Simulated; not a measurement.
# KI: forces, levels, charges and fields

Aim: for KI, a database structure at a slightly changed volume, find its forces and stress, its levels, and how its atoms share the electrons. The atoms and the cell stay fixed.

All numbers below are computed with an electronic-structure code (DFT, PBE, no spin polarisation, plane waves, PAW).

### 1 The system as given

The structure is cubic, space group Fm-3m (No. 225). Conventional cell: a = 7.093 Å, b = 7.093 Å, c = 7.093 Å, α = 90.00°, β = 90.00°, γ = 90.00°. K (site symmetry m-3m) has 6 I at 3.55 Å as nearest neighbours. Around I (site symmetry m-3m) lie 6 K at 3.55 Å.

Symmetry-reduced, conventional setting; the input below types the cell that was run:

```cif
data_structure
_symmetry_space_group_name_H-M 'Fm-3m'
_symmetry_Int_Tables_number 225
_cell_length_a 7.0930
_cell_length_b 7.0930
_cell_length_c 7.0930
_cell_angle_alpha 90.000
_cell_angle_beta 90.000
_cell_angle_gamma 90.000
_cell_volume 356.85
loop_
_atom_site_label
_atom_site_type_symbol
_atom_site_symmetry_multiplicity
_atom_site_Wyckoff_symbol
_atom_site_fract_x
_atom_site_fract_y
_atom_site_fract_z
_atom_site_occupancy
K1 K 4 a 0.00000 0.00000 0.00000 1
I1 I 4 b 0.50000 0.00000 0.00000 1
```

Its first density is an earlier solution for the same cell, read from a checkpoint.

### 2 The calculation

File input.yaml:

```yaml
crystal:
  lattice:
    - [0.0, 3.546488, 3.546488]
    - [3.546488, 0.0, 3.546488]
    - [3.546488, 3.546488, 0.0]
  atoms:
    - { symbol: K, position: [0.0, 0.0, 0.0] }
    - { symbol: I, position: [0.5, 0.5, 0.5] }
  symmetry: { tolerance: 0.0003 }
kpoints:
  mp_grid: { grid: [6, 6, 6], shift: [0, 0, 0] }
  band_path:
    path:
      - [0.0, 0.0, 0.0]
      - [0.5, 0.0, 0.5]
      - [0.625, 0.25, 0.625]
      - [0.375, 0.375, 0.75]
      - [0.0, 0.0, 0.0]
      - [0.5, 0.5, 0.5]
      - [0.5, 0.25, 0.75]
      - [0.5, 0.0, 0.5]
    npoints: 8
magnetization:
  spin_polarized: false
scf:
  occupations: { method: gaussian, width: 0.013 }
  lower_state_search: "off"
  max_iter: 200
hamiltonian:
  pseudopotentials: { kind: paw }
  xc: pbe
basis:
  ecutwfc: 420
  fft_grid_basis: typed
output:
  forces: true
  stress: true
  eigenvalues: true
  bader: true
  populations: true
  elf: true
  write_potential: true
  volumetric_format: npy
  dos:
    e_range: [-12, 8]
    de: 0.05
    projected: { site_lists: { I: [I], K: [K] } }
checkpoint:
  read: saved_state
```

**Question.** What will these runs give? Wanted: largest force; pressure; gap; Bader charges.

**Answer**, as computed:

```
                                      quantity               value
                                 largest force          0.000 eV/Å
                                      pressure             0.4 GPa
formation energy (elements from separate runs)       -1.50 eV/atom
                           gap (mesh and path)     3.94 eV, direct
                                 Bader charges  K +0.82, I -0.82 e
```

**Reading.** It is gapped: 3.94 eV, direct at the points sampled; within 0.7 eV of the edges the states project mainly on I p (98 %) below and K s (76 %) and I s (14 %) above. The run has no spin-orbit coupling, which matters for the gap with elements this heavy. At the density minimum between K and I (3.55 Å) the ELF is 0.03 and the density 0.06 e/Å³, a closed-shell (ionic or weak) contact. At 0.4 GPa the volume is near equilibrium. K loses most charge (+0.82 e on average) and I gains most (-0.82 e).

A measured gap of KI is 6.32 eV (a printed reference work, monograph); the calculated 3.94 eV misses it by -37.7 %. The calculation is for zero temperature, without spin-orbit coupling, at a pressure of 0.4 GPa, and reads a Kohn-Sham gap on the points sampled.

**Sources of the measured values.**

A printed reference work, monograph reports, for a bulk crystal of KI: band gap 6.32 eV.

The run behind this (2 atoms in its input) took 10 s (wall time) on one thread (processor not recorded). The program was a development build.
